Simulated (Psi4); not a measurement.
# ClF (chlorine monofluoride): wB97X-D/pcseg-1

We compute a geometry optimisation of ClF (chlorine monofluoride). 

Program for the calculation: Psi4 1.11.

5 further runs of the same task are left out: 5 set aside as unsound or not needed. Runs told in other sessions of the task aren't counted.

**What is known from experiment.**

These values for the free ClF molecule come from reference works and suit a general check of a calculation better than a fine test.

The equilibrium Cl–F distance is given as $1.63$ Å [4], and a second compilation has $1.6281$ Å [5]. The two agree on rounding, and the equilibrium distance can be set directly beside a computed energy minimum.

For the bond dissociation energy, the compiled values are $61.0$ kcal/mol at 298 K [1], $60.5$ kcal/mol [2] and $60.3$ kcal/mol [3], a span of $0.7$ kcal/mol. A static bond energy computed without spin-orbit coupling lies above the 0 K dissociation energy by roughly 2 kcal/mol, about half of it zero-point energy and half the spin-orbit lowering of the free atoms, while the 298 K enthalpy is itself roughly 1 kcal/mol above the 0 K value.

The formation enthalpies agree less well. At 298 K one compilation gives $-13.5$ kcal/mol [10] and another $-50.3$ kJ/mol [11], or about $-12$ kcal/mol; an old value for 0 K is $-12.12 \pm 0.6$ kcal/mol [9]. The quantity hardly changes between these temperatures, so all three can be compared. Taken with the well-known enthalpies of the free atoms, the 298 K bond energy implies about $-13$ kcal/mol, which favours the more negative figure; the other two are doubtful.

The dipole moment is $0.88$ D [4] or $0.89$ D [6], which tests the magnitude of a computed dipole to about a hundredth of a debye.

The quadrupole coupling constant $eqQ$ of $^{35}$Cl is $-146.0$ MHz [8], and the same magnitude appears unsigned in another compilation [7]. A computed field gradient at chlorine must first be converted with a nuclear quadrupole moment, whose adopted value affects the comparison.

Sources

[1] a printed reference work, on bond dissociation energies of gaseous molecules
[2] a printed reference work, on bond properties of heteronuclear diatomic molecules
[3] a printed reference work, on bond lengths and energies of heteronuclear diatomics
[4] a printed reference work, on bond lengths and dipole moments of small molecules
[5] a printed reference work, on bond force constants and lengths of diatomic molecules
[6] a printed reference work, on preparation and properties of halogen fluorides
[7] a printed reference work, on nuclear quadrupole coupling in diatomic halides
[8] a printed reference work, on nuclear quadrupole coupling constants in molecules
[9] a printed reference work, on enthalpies of formation of small gas molecules
[10] a printed reference work, on thermodynamic properties of gaseous interhalogen compounds
[11] a printed reference work, on standard thermodynamic properties of inorganic substances

This is context; the session makes no direct comparison.

## Step 1: Starting point

The species is ClF (2 atoms), meant as a singlet with charge 0. As SMILES, `FCl`. Geometry: relaxed at PBE0-D4/def2-TZVP. The run starts from this shape.

Bond lengths: F1–Cl2 1.620 Å.

## Step 2: A structure relaxation at wB97X-D/pcseg-1

The input, calc.inp:

```
memory 1600 MB

molecule m {
  0 1
  F      0.00000000     0.00000000     0.05912953
  Cl     0.00000000     0.00000000     3.11986224
  units au
  symmetry c1
}

set basis pcseg-1
set puream true
set scf_type pk
set dft_radial_points 99
set dft_spherical_points 590
set g_convergence gau_tight
set geom_maxiter 50

optimize('wb97x-d')
```

The run is started by

```bash
psi4 -i calc.inp -o calc.out -n 1
```

calc.out:

```text
Psi4 1.11 release

gradient() will perform analytic gradient computation.

   => Loading Basis Set <=

    Name: PCSEG-1
    Role: ORBITAL
    Keyword: BASIS

   => WB97X-D: Empirical Dispersion <=

    Chai and Head-Gordon Dispersion Correction

        s6 =       1.000000

         ---------------------------------------------------------
                                   SCF
                              RKS Reference
                        1 Threads,   1525 MiB Core
         ---------------------------------------------------------

  ==> Geometry <==

    Molecular point group: c1
    Full point group: C_inf_v

    Geometry (in Bohr), charge = 0, multiplicity = 1:

       Center              X                  Y                   Z               Mass
    ------------   -----------------  -----------------  -----------------  -----------------
         F            0.000000000000     0.000000000000    -1.983245387590    18.998403162730
         CL           0.000000000000     0.000000000000     1.077487322410    34.968852682000

  Running in c1 symmetry.

  Rotational constants: A = ************  B =      0.52201  C =      0.52201 [cm^-1]
  Rotational constants: A = ************  B =  15649.33821  C =  15649.33821 [MHz]
  Nuclear repulsion =   49.988030480453162

  Charge       = 0
  Multiplicity = 1
  Electrons    = 26
  Nalpha       = 13
  Nbeta        = 13

  ==> Algorithm <==

  SCF Algorithm Type is PK.
  DIIS enabled.
  MOM disabled.
  Fractional occupation disabled.
  Guess Type is SAD.
  Energy threshold   = 1.00e-08
  Density threshold  = 1.00e-08
  Integral threshold = 1.00e-12

  ==> Primary Basis <==

  Basis Set: PCSEG-1
    Blend: PCSEG-1
    Number of shells: 14
    Number of basis functions: 32
    Number of Cartesian functions: 34
    Spherical Harmonics?: true
    Max angular momentum: 2

  ==> DFT Potential <==

   => LibXC <=

    Version 7.1.2

   => Composite Functional: WB97X-D <=

    wB97X-D Hyb-GGA Exchange-Correlation Functional

    Deriv               =              1
    GGA                 =           TRUE
    Meta                =          FALSE

    Exchange Hybrid     =           TRUE
    MP2 Hybrid          =          FALSE

   => Exchange-Correlation Functionals <=

    1.0000   wB97X-D range-separated functional

   => Exact (HF) Exchange <=

    0.7780            HF,LR [omega = 0.2000]
    0.2220               HF

   => LibXC Density Thresholds  <==

    XC_HYB_GGA_XC_WB97X_D:  1.00E-14

   => Molecular Quadrature <=

    Radial Scheme          =       TREUTLER
    Pruning Scheme         =           NONE
    Nuclear Scheme         =       TREUTLER

    Blocking Scheme        =         OCTREE
    BS radius alpha        =              1
    Pruning alpha          =              1
    Radial Points          =             99
    Spherical Points       =            590
    Total Points           =         109401
    Total Blocks           =            885
    Max Points             =            256
    Max Functions          =             32
    Weights Tolerance      =       1.00E-15

  ==> Integral Setup <==

  Using in-core PK algorithm.
   Calculation information:
      Number of atoms:                   2
      Number of AO shells:              14
      Number of primitives:             35
      Number of atomic orbitals:        34
      Number of basis functions:        32

      Integral cutoff                 1.00e-12
      Number of threads:                 1

  Performing in-core PK
  Using 418968 doubles for integral storage.
  We computed 5454 shell quartets total.
  Whereas there are 5565 unique shell quartets.

  Computing range-separated integrals for PK
  We computed 5454 wK shell quartets total.
  Whereas there are 5565 wK unique shell quartets.

  ==> DiskJK: Disk-Based J/K Matrices <==

    J tasked:                  Yes
    K tasked:                  Yes
    wK tasked:                 Yes
    Omega:               2.000E-01
    Memory [MiB]:             1051
    Schwarz Cutoff:          1E-12

  Cached 100.0% of DFT collocation blocks in 0.090 [GiB].

  Minimum eigenvalue in the overlap matrix is 6.4033970376E-02.
  Reciprocal condition number of the overlap matrix is 2.3104112213E-02.
    Using symmetric orthogonalization.

  ==> Pre-Iterations <==

  SCF Guess: Superposition of Atomic Densities via on-the-fly atomic UHF (no occupation information).

   -------------------------
    Irrep   Nso     Nmo
   -------------------------
     A         32      32
   -------------------------
    Total      32      32
   -------------------------

  ==> Iterations <==

                        Total Energy        Delta E     RMS |[F,P]|

   @RKS iter SAD:  -559.70459826842034   -5.59705e+02   0.00000e+00
   @RKS iter   1:  -559.85965671826125   -1.55058e-01   7.10858e-03 DIIS/ADIIS
   @RKS iter   2:  -559.86768736319164   -8.03064e-03   6.04965e-03 DIIS/ADIIS
   @RKS iter   3:  -559.87856210792597   -1.08747e-02   1.66614e-03 DIIS/ADIIS
   @RKS iter   4:  -559.87953825545355   -9.76148e-04   1.63509e-04 DIIS/ADIIS
   @RKS iter   5:  -559.87955434842343   -1.60930e-05   3.85208e-05 DIIS
   @RKS iter   6:  -559.87955517294210   -8.24519e-07   6.06039e-06 DIIS
   @RKS iter   7:  -559.87955519498223   -2.20401e-08   1.12842e-06 DIIS
   @RKS iter   8:  -559.87955519600223   -1.02000e-09   2.80331e-07 DIIS
   @RKS iter   9:  -559.87955519604157   -3.93356e-11   1.21334e-08 DIIS
   @RKS iter  10:  -559.87955519604168   -1.13687e-13   1.42513e-09 DIIS
  Energy and wave function converged.

  ==> Post-Iterations <==

   Electrons on quadrature grid:
      Ntotal   =   25.9999998480 ; deviation = -1.520e-07

[... 31 lines left out ...]
    Nuclear Repulsion Energy =             49.9880304804531619
[... 2 lines left out ...]
    DFT Exchange-Correlation Energy =     -28.0741260972688877
[... 2 lines left out ...]
    Total Energy =                       -559.8795551960416788
[... 16 lines left out ...]
 Dipole Z            :         -0.0417417            0.4680760            0.4263343
[... 95 lines left out ...]
	Measures of convergence in internal coordinates in au.
[... 78 lines left out ...]
    Weights Tolerance      =       1.00E-15
[... 63 lines left out ...]
   @RKS iter   1:  -559.88049386934108   -1.36624e-02   3.75263e-04 DIIS/ADIIS
[... 2 lines left out ...]
   @RKS iter   4:  -559.88056102326129   -1.85686e-06   1.80060e-05 DIIS
[... 2 lines left out ...]
   @RKS iter   7:  -559.88056115331040   -6.87805e-11   5.44457e-08 DIIS
[... 2 lines left out ...]
  Energy and wave function converged.
[... 16 lines left out ...]
    Nuclear Repulsion Energy =             49.0636212086248520
[... 2 lines left out ...]
    DFT Exchange-Correlation Energy =     -28.0629927586727987
[... 2 lines left out ...]
    Total Energy =                       -559.8805611533118736
[... 16 lines left out ...]
 Dipole Z            :         -0.0185212            0.4768950            0.4583738
[... 75 lines left out ...]
	Measures of convergence in internal coordinates in au.
[... 67 lines left out ...]
    Weights Tolerance      =       1.00E-15
[... 43 lines left out ...]
   @RKS iter   1:  -559.88065050285456   -5.37489e-03   1.46916e-04 DIIS/ADIIS
[... 2 lines left out ...]
   @RKS iter   4:  -559.88066071297476   -2.52181e-07   7.31321e-06 DIIS
[... 2 lines left out ...]
   @RKS iter   7:  -559.88066073403149   -9.77707e-12   2.09775e-08 DIIS
[... 8 lines left out ...]
    Final Occupation by Irrep:
[... 10 lines left out ...]
    One-Electron Energy =                -871.0887392652208518
[... 2 lines left out ...]
    Empirical Dispersion Energy =          -0.0000066329230963
[... 16 lines left out ...]
 Dipole X            :         -0.0000000            0.0000000           -0.0000000
[... 41 lines left out ...]
    Weights Tolerance      =       1.00E-15
[... 40 lines left out ...]
	   Step    Total Energy     Delta E     Max Force     RMS Force      Max Disp      RMS Disp
[... 81 lines left out ...]
                        Total Energy        Delta E     RMS |[F,P]|
[... 3 lines left out ...]
   @RKS iter   2:  -559.88066187157608   -8.94948e-08   8.34676e-06 DIIS
[... 2 lines left out ...]
   @RKS iter   5:  -559.88066190342499   -2.51362e-10   6.38192e-08 DIIS
[... 2 lines left out ...]
  Energy and wave function converged.
[... 16 lines left out ...]
    Nuclear Repulsion Energy =             48.6640105930148437
[... 2 lines left out ...]
    DFT Exchange-Correlation Energy =     -28.0582866226433438
[... 2 lines left out ...]
    Total Energy =                       -559.8806619034280629
[... 16 lines left out ...]
 Dipole Z            :         -0.0090009            0.4808111            0.4718102
[... 75 lines left out ...]
	Measures of convergence in internal coordinates in au.
[... 69 lines left out ...]
                        Total Energy        Delta E     RMS |[F,P]|
[... 3 lines left out ...]
   @RKS iter   2:  -559.88066191651626   -1.09105e-09   9.21073e-07 DIIS
[... 2 lines left out ...]
   @RKS iter   5:  -559.88066191690416   -3.06954e-12   7.03876e-09 DIIS
[... 13 lines left out ...]
  @RKS Final Energy:  -559.88066191690416
[... 5 lines left out ...]
    Two-Electron Energy =                 290.5208895619669534
[... 2 lines left out ...]
    VV10 Nonlocal Energy =                  0.0000000000000000
[... 16 lines left out ...]
 Dipole Y            :         -0.0000000            0.0000000           -0.0000000
[... 74 lines left out ...]
	                                 ==> Convergence Check <==
[... 8 lines left out ...]
	  Convergence Criteria              o    1.50e-05 *    1.00e-05 *    6.00e-05 *    4.00e-05 *
[... 47 lines left out ...]
    J tasked:                  Yes
    K tasked:                  Yes
    wK tasked:                 Yes
    Omega:               2.000E-01
    Memory [MiB]:             1051
    Schwarz Cutoff:          1E-12

  Cached 100.0% of DFT collocation blocks in 0.090 [GiB].

  Minimum eigenvalue in the overlap matrix is 6.7457666222E-02.
  Reciprocal condition number of the overlap matrix is 2.4713811646E-02.
    Using symmetric orthogonalization.

  ==> Iterations <==

                        Total Energy        Delta E     RMS |[F,P]|

   @RKS iter   0:  -559.88065469516619   -5.59881e+02   1.23567e-06
   @RKS iter   1:  -559.88066191696691   -7.22180e-06   1.95688e-07 DIIS
   @RKS iter   2:  -559.88066191697942   -1.25056e-11   1.03060e-07 DIIS
   @RKS iter   3:  -559.88066191698420   -4.77485e-12   3.57465e-08 DIIS
   @RKS iter   4:  -559.88066191698454   -3.41061e-13   9.77731e-09 DIIS
  Energy and wave function converged.

  ==> Post-Iterations <==

   Electrons on quadrature grid:
      Ntotal   =   25.9999998430 ; deviation = -1.570e-07

    Orbital Energies [Eh]
    ---------------------

    Doubly Occupied:

       1A   -101.767612     2A    -24.855060     3A     -9.656610
       4A     -7.416674     5A     -7.397068     6A     -7.397068
       7A     -1.344181     8A     -0.938275     9A     -0.621729
      10A     -0.575703    11A     -0.575703    12A     -0.424559
      13A     -0.424559

    Virtual:

      14A     -0.055691    15A      0.411207    16A      0.431876
      17A      0.431876    18A      0.476201    19A      0.716710
      20A      0.716710    21A      0.765547    22A      0.765548
      23A      0.892562    24A      1.172304    25A      1.172304
      26A      1.179038    27A      1.945780    28A      2.512045
      29A      2.512045    30A      2.551274    31A      2.551274
      32A      2.899049

    Final Occupation by Irrep:
              A
    DOCC [    13 ]
    NA   [    13 ]
    NB   [    13 ]

  @RKS Final Energy:  -559.88066191698454

   => Energetics <=

    Nuclear Repulsion Energy =             48.6592000511886482
    One-Electron Energy =                -871.0020474921354889
    Two-Electron Energy =                 290.5204225291775515
    DFT Exchange-Correlation Energy =     -28.0582303361935743
    Empirical Dispersion Energy =          -0.0000066690217481
    VV10 Nonlocal Energy =                  0.0000000000000000
    Total Energy =                       -559.8806619169846499

Computation Completed

Properties will be evaluated at   0.000000,   0.000000,   0.000000 [a0]

Properties computed using the SCF density matrix

 Multipole Moments:

 ------------------------------------------------------------------------------------
     Multipole            Electronic (a.u.)      Nuclear  (a.u.)        Total (a.u.)
 ------------------------------------------------------------------------------------

 L = 1.  Multiply by 2.5417464519 to convert [e a0] to [Debye]
 Dipole X            :          0.0000000            0.0000000            0.0000000
 Dipole Y            :          0.0000000            0.0000000            0.0000000
 Dipole Z            :         -0.0088881            0.4808586            0.4719705
 Magnitude           :                                                    0.4719705

 ------------------------------------------------------------------------------------

	total time  =          1 seconds =       0.02 minutes

         ------------------------------------------------------------
                                   SCF GRAD
         ------------------------------------------------------------

  ==> Geometry <==

    Molecular point group: c1
    Full point group: C_inf_v

    Geometry (in Bohr), charge = 0, multiplicity = 1:

       Center              X                  Y                   Z               Mass
    ------------   -----------------  -----------------  -----------------  -----------------
         F            0.000000000000     0.000000000000    -2.037405686505    18.998403162730
         CL           0.000000000000     0.000000000000     1.106912342543    34.968852682000

  Nuclear repulsion =   48.659200051188648

   => Molecular Quadrature <=

    Radial Scheme          =       TREUTLER
    Pruning Scheme         =           NONE
    Nuclear Scheme         =       TREUTLER

    Blocking Scheme        =         OCTREE
    BS radius alpha        =              1
    Pruning alpha          =              1
    Radial Points          =             99
    Spherical Points       =            590
    Total Points           =         109422
    Total Blocks           =            886
    Max Points             =            256
    Max Functions          =             32
    Weights Tolerance      =       1.00E-15

  -Total Gradient:
     Atom            X                  Y                   Z
    ------   -----------------  -----------------  -----------------
       1        0.000000000000     0.000000000000    -0.000000766749
       2        0.000000000000     0.000000000000    -0.000003019630

	total time  =          0 seconds =       0.00 minutes

    			-----------------------------------------

    			 OPTKING 3.0: for geometry optimizations

    			        with contributions from

    			-----------------------------------------

	                            ===> Fragment 1 <==

	 Z (Atomic Numbers)          Masses                          Geom
	       9.000000            18.998403          0.00000000  0.00000000 -2.03740569
	      17.000000            34.968853          0.00000000  0.00000000  1.10691234

	 - Coordinate -           - BOHR/RAD -       - ANG/DEG -
	 R(1,2)           =         3.144318           1.663901

	        --- Internal Coordinate Step in ANG or DEG, aJ/ANG or AJ/DEG ---
	-------------------------------------------------------------------------------
	           Coordinate      Previous         Force          Change          New
	           ----------      --------        ------          ------        ------
	               R(1,2)       1.66390        0.00001        0.00000       1.66390
	-------------------------------------------------------------------------------

	                                 ==> Convergence Check <==

	Measures of convergence in internal coordinates in au.

	Criteria marked as inactive (o), active & met (*), and active & unmet ( ).

	----------------------------------------------------------------------------------------------
	   Step    Total Energy     Delta E     Max Force     RMS Force      Max Disp      RMS Disp
	----------------------------------------------------------------------------------------------
	  Convergence Criteria              o    1.50e-05 *    1.00e-05 *    6.00e-05 *    4.00e-05 *
	----------------------------------------------------------------------------------------------
	     6    -559.88066192   -8.04e-11 o    1.13e-06 *    1.13e-06 *    3.42e-06 *    3.42e-06 *  ~
	----------------------------------------------------------------------------------------------

Next Geometry in Ang
	Fragment 1 (Ang)

	    F   0.0000000000   0.0000000000  -1.0781495629
	   Cl   0.0000000000   0.0000000000   0.5857536906

    Final optimized geometry and variables:
    Molecular point group: c1
    Full point group: C_inf_v

    Geometry (in Bohr), charge = 0, multiplicity = 1:

    F            0.000000000000     0.000000000000    -2.037405686505
    CL           0.000000000000     0.000000000000     1.106912342543

    Psi4 run time: 0:00:13.58

[set-up sections that repeat, and orbital energies of the middle runs, are left out above]
```

The script printed:

```text
Optimizer: Optimization complete!
```

Wall time 15 s (1 thread of AMD EPYC 7B13 (Zen 3), shared host); peak memory 0.35 GiB.

Steps, from the record of the run:

| step | energy from the first frame kept (eV) | largest force (eV/Å) |
| --- | --- | --- |
| 0 | 0.0000 | 1.4163 |
| 1 | -0.0274 | 0.4049 |
| 2 | -0.0301 | 0.0432 |
| 3 | -0.0301 | 0.0048 |
| 4 | -0.0301 | 0.0006 |
| 5 | -0.0301 | 0.0002 |

After the run. Bond lengths: F1–Cl2 1.664 Å.

## Step 3: Outcome

Level: wB97X-D/pcseg-1.

| quantity | value |
| --- | --- |
| total energy at the end | -559.88066 Eh |
| dipole moment | 1.20 D |
| HOMO energy | -11.55 eV |
| LUMO energy | -1.52 eV |
| HOMO–LUMO gap | 10.04 eV |
| bond length | 1.664 Å |
| dispersion energy | -0.02 kJ/mol |

What this shows: At the final geometry: Bond lengths: F1–Cl2 1.664 Å. The optimisation took 6 steps and changed the energy by -0.030 eV.
